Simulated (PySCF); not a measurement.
**PF3 (SMILES FP(F)F) at CISD/STO-6G**

What is the energy change on altering one bond length of PF3 at CISD/STO-6G? Input form: a Python script.

The results are computed with PySCF 2.14.0.

32 further runs of the same task are left out: 15 that didn't finish, 17 set aside as unsound or not needed.

**Experimental background.**

These values describe the free PF₃ molecule in the gas phase, a pyramidal symmetric top, and all come from reference works. The rotational constant for the axes perpendicular to the symmetry axis (A = B) is 7819.9 MHz, compiled from rotational spectroscopy [5]. Another compilation gives 0.260847 cm⁻¹ [4], which on conversion agrees to about 0.1 MHz.

All four fundamentals appear in two compilations each. The symmetric stretch ν₁ (A₁) is put at 893.2 cm⁻¹ [2] and 892 cm⁻¹ [3], and the symmetric bend ν₂ (A₁) at 486.5 cm⁻¹ [2] and 487 cm⁻¹ [3]. The degenerate stretch ν₃ (E) is put at 858.4 cm⁻¹ [2] and 860 cm⁻¹ [1], and the degenerate bend ν₄ (E) at 345.6 cm⁻¹ [2] and 344 cm⁻¹ [1]. Within each pair the difference is below 2 cm⁻¹. Because these are observed fundamentals, harmonic wavenumbers calculated for the static molecule should lie higher, by roughly 10 cm⁻¹ for the stretches.

The dipole moment is given as 1.03 D [9] and 1.0 D [7]. For the geometry, one work gives a P–F length of 157 pm and an F–P–F angle of 97.7° [6]. Another gives a length of 1.56 Å, from gas electron diffraction or microwave work [8].

The first ionisation energy is 12.30 eV [13]. This matches the vertical energy usually reported for PF₃; the adiabatic energy is lower. The electron affinity is given as −1 eV [13], the negative sign meaning that the anion lies above the neutral molecule and a free electron.

The enthalpy of formation is less settled. The standard value for the gas is given as −958.4 kJ/mol [10], whereas other compilations have about −919 kJ/mol. A value of −944.8 kJ/mol, derived from the reaction of CaF₂ with PCl₃ [12], is 13.6 kJ/mol less negative than the first. An older value for the ideal gas, formed from the elements at 0 K, is −224.0 ± 0.9 kcal/mol [11]. Any comparison must use the same reference form of phosphorus, since red phosphorus lies below white by roughly 18 kJ/mol per mole of atoms.

Three geometric values are doubtful. A P–F length of 1.54 Å [7] is an old value and is short against the usual 1.57 Å. The accompanying F–P–F angle of 104° [7] is also old and is clearly too wide, the usual angle being about 97.8°. An angle of 96.9°, from gas electron diffraction or microwave work [8], is much closer but still slightly low, and later gas-phase work favours the larger angle.

Sources

[1] a printed reference work, on vibrational frequencies and rotational constants of small molecules
[2] a printed reference work, on vibrational frequencies of pyramidal inorganic molecules and ions
[3] a printed reference work, on rotational constants, vibrational frequencies and rotation barriers of molecules
[4] a printed reference work, on rotational constants and geometries of four-atomic molecules
[5] a printed reference work, on rotational energy levels of symmetric rotor molecules
[6] a printed reference work, on bonding and geometry of period 3 fluorides
[7] a printed reference work, on dipole moments and bond data of small molecules
[8] a printed reference work, on shapes of AB3 molecules and bond angles
[9] a printed reference work, on dielectric and dipole properties of inorganic substances
[10] a printed reference work, on standard thermodynamic properties of inorganic substances
[11] a printed reference work, on enthalpies of formation of small gas molecules
[12] a printed reference work, on thermochemistry and electrode potentials of phosphorus compounds
[13] a printed reference work, on absolute electronegativity and hardness of atoms and ligands

The runs below aren't set against these values.

## Step 1: Starting point

The species is PF3 (4 atoms), meant as a singlet with charge 0. SMILES: `FP(F)F`. The coordinates come from a GFN2-xTB relaxation.

Bond lengths: P1–F2 1.597 Å, P1–F3 1.598 Å, P1–F4 1.598 Å. Angles: F2–P1–F3 94.0°, F2–P1–F4 93.9°, F3–P1–F4 94.0°.

## Step 2: A single-point energy at CISD/STO-6G

The input, job.py:

```python
from pyscf import gto, ci

mol = gto.Mole()
mol.atom = 'P -0.004630 0.005090 0.642290; F 1.349610 -0.029560 -0.203150; F -0.648490 1.180250 -0.228190; F -0.696500 -1.155780 -0.210950'
mol.basis = 'sto-6g'
mol.verbose = 4
mol.charge = 0
mol.max_memory = 1860
mol.build()

hf = mol.RHF()
hf.conv_tol = 1e-10
hf.kernel()
if not hf.converged:
    hf = hf.newton().run(hf.mo_coeff, hf.mo_occ)

cisd = ci.CISD(hf, frozen=8)
cisd.kernel()
e_tot = cisd.e_tot
print(f'total energy: {e_tot:.8f} hartree')
```

Command:

```sh
$ OMP_NUM_THREADS=1 python job.py
```

The log of the run:

```text
PySCF version 2.14.0

[INPUT] num. atoms = 4
[INPUT] num. electrons = 42
[INPUT] charge = 0
[INPUT] spin (= nelec alpha-beta = 2S) = 0
[INPUT] symmetry False subgroup None
[INPUT] Mole.unit = angstrom
[INPUT] Symbol           X                Y                Z      unit          X                Y                Z       unit  Magmom
[INPUT]  1 P     -0.004630000000   0.005090000000   0.642290000000 AA   -0.008749431957   0.009618705974   1.213752192547 Bohr   0.0
[INPUT]  2 F      1.349610000000  -0.029560000000  -0.203150000000 AA    2.550393274974  -0.055860304242  -0.383897862205 Bohr   0.0
[INPUT]  3 F     -0.648490000000   1.180250000000  -0.228190000000 AA   -1.225468494519   2.230349258518  -0.431216604365 Bohr   0.0
[INPUT]  4 F     -0.696500000000  -1.155780000000  -0.210950000000 AA   -1.316194245760  -2.184107660250  -0.398637725977 Bohr   0.0

nuclear repulsion = 189.190298308544
number of shells = 14
number of NR pGTOs = 144
number of NR cGTOs = 24
basis = sto-6g
ecp = {}

******** <class 'pyscf.scf.hf.RHF'> ********
method = RHF
initial guess = minao
damping factor = 0
level_shift factor = 0
DIIS = <class 'pyscf.scf.diis.CDIIS'>
diis_start_cycle = 1
diis_space = 8
diis_damp = 0
SCF conv_tol = 1e-10
SCF conv_tol_grad = None
SCF max_cycles = 50
direct_scf = True
direct_scf_tol = 1e-13
Set gradient conv threshold to 1e-05
Initial guess from minao.
init E= -636.550629112669
  HOMO = -0.351766434315176  LUMO = 0.177485213684348  gap/eV = 14.40167
cycle= 1 E= -636.289229640654  delta_E= 0.261  |g|= 0.515  |ddm|= 2.62
  HOMO = -0.323774029328267  LUMO = 0.331468822726022  gap/eV = 17.83007
cycle= 2 E= -636.42178441009  delta_E= -0.133  |g|= 0.112  |ddm|= 1.08
  HOMO = -0.329415056635978  LUMO = 0.385299440716621  gap/eV = 19.44837
cycle= 3 E= -636.427698661645  delta_E= -0.00591  |g|= 0.0344  |ddm|= 0.181
  HOMO = -0.32896137793906  LUMO = 0.393511435133955  gap/eV = 19.65949
cycle= 4 E= -636.428831615474  delta_E= -0.00113  |g|= 0.0037  |ddm|= 0.13
  HOMO = -0.32825375657787  LUMO = 0.39306931846002  gap/eV = 19.62820
cycle= 5 E= -636.428843451679  delta_E= -1.18e-05  |g|= 0.00054  |ddm|= 0.0119
  HOMO = -0.328378698375089  LUMO = 0.393182891695956  gap/eV = 19.63469
cycle= 6 E= -636.42884366963  delta_E= -2.18e-07  |g|= 9.15e-05  |ddm|= 0.00154
  HOMO = -0.328350779233624  LUMO = 0.393161359976373  gap/eV = 19.63335
cycle= 7 E= -636.42884367651  delta_E= -6.88e-09  |g|= 1.95e-05  |ddm|= 0.000318
  HOMO = -0.328357521998211  LUMO = 0.393167005835244  gap/eV = 19.63368
cycle= 8 E= -636.42884367685  delta_E= -3.4e-10  |g|= 4.91e-06  |ddm|= 6.3e-05
  HOMO = -0.328358006654999  LUMO = 0.39316594625734  gap/eV = 19.63367
cycle= 9 E= -636.428843676874  delta_E= -2.46e-11  |g|= 2.42e-07  |ddm|= 1.9e-05
  HOMO = -0.328358001845688  LUMO = 0.393165939891763  gap/eV = 19.63367
Extra cycle  E= -636.428843676875  delta_E= -1.14e-12  |g|= 7.61e-08  |ddm|= 4.69e-07
converged SCF energy = -636.428843676875

******** <class 'pyscf.ci.cisd.RCISD'> ********
CISD nocc = 13, nmo = 16
frozen orbitals 8
max_cycle = 50
direct = 0
conv_tol = 1e-09
max_cycle = 50
max_space = 12
lindep = 0
nroots = 1
Init t2, MP2 energy = -0.0776701847814214
RCISD converged
E(RCISD) = -636.5241722465436  E_corr = -0.09532856966813785
total energy: -636.52417225 hartree
```

It took 0.86 s on 1 thread of Arm Neoverse V2, shared host; peak memory 0.12 GiB.

## Step 3: The distorted shape at the same level

The input, run.py:

```python
from pyscf import gto, ci

molecule = gto.Mole()
molecule.atom = 'P 0.825617 1.398138 1.666181; F 2.179857 1.363488 0.820741; F 0.181757 2.573298 0.795701; F -0.696500 -1.155780 -0.210950'
molecule.verbose = 3
molecule.spin = 0
molecule.basis = 'sto-6g'
molecule.max_memory = 1860
molecule.build()

myscf = molecule.RHF()
myscf.conv_tol = 1e-10
myscf.kernel()
if not myscf.converged:
    myscf = myscf.newton().run(myscf.mo_coeff, myscf.mo_occ)

cisd = ci.CISD(myscf, frozen=8)
cisd.kernel()
etot = cisd.e_tot
print('Final energy', etot)
```

Command:

```sh
$ OMP_NUM_THREADS=1 python run.py
```

The log of the run:

```text
SCF not converged.
SCF energy = -636.068884184392
converged SCF energy = -636.089859726416
E(RCISD) = -636.3839130945827  E_corr = -0.2940533681672198
Final energy -636.3839130945827
```

Run time: 0.96 s. Hardware: 1 thread of Arm Neoverse V2, shared host; peak memory 0.12 GiB.

## Step 4: Results

Level: CISD/STO-6G, 8 core orbitals frozen.

| quantity | value |
| --- | --- |
| first shape: total energy | -636.52417 Eh |
| first shape: dipole moment (Hartree–Fock density) | 1.76 D |
| first shape: HOMO energy (Hartree–Fock orbitals) | -8.94 eV |
| first shape: LUMO energy (Hartree–Fock orbitals) | 10.70 eV |
| first shape: HOMO–LUMO gap (Hartree–Fock orbitals) | 19.63 eV |
| first shape: correlation energy (8 core orbitals frozen) | -95.3 mEh |
| distorted shape: total energy | -636.38391 Eh |
| distorted shape: dipole moment (Hartree–Fock density) | 3.95 D |
| distorted shape: HOMO energy (Hartree–Fock orbitals) | -3.50 eV |
| distorted shape: LUMO energy (Hartree–Fock orbitals) | 1.10 eV |
| distorted shape: HOMO–LUMO gap (Hartree–Fock orbitals) | 4.60 eV |
| distorted shape: correlation energy (8 core orbitals frozen) | -294.1 mEh |
| energy change with the P1–F4 bond stretched from 1.598 to 3.516 Å | 3.817 eV |

**Reading.** One bond (distorted shape) is far stretched, which a spin-restricted single reference describes badly; a broken-symmetry solution may lie lower. With the P1–F4 bond stretched from 1.598 to 3.516 Å the energy rises by 3.82 eV (368 kJ/mol). The first shape isn't relaxed at this level, so the change isn't measured from a minimum. A restricted reference can't describe the breaking bond well at this length. The minimal basis adds a large error of its own.
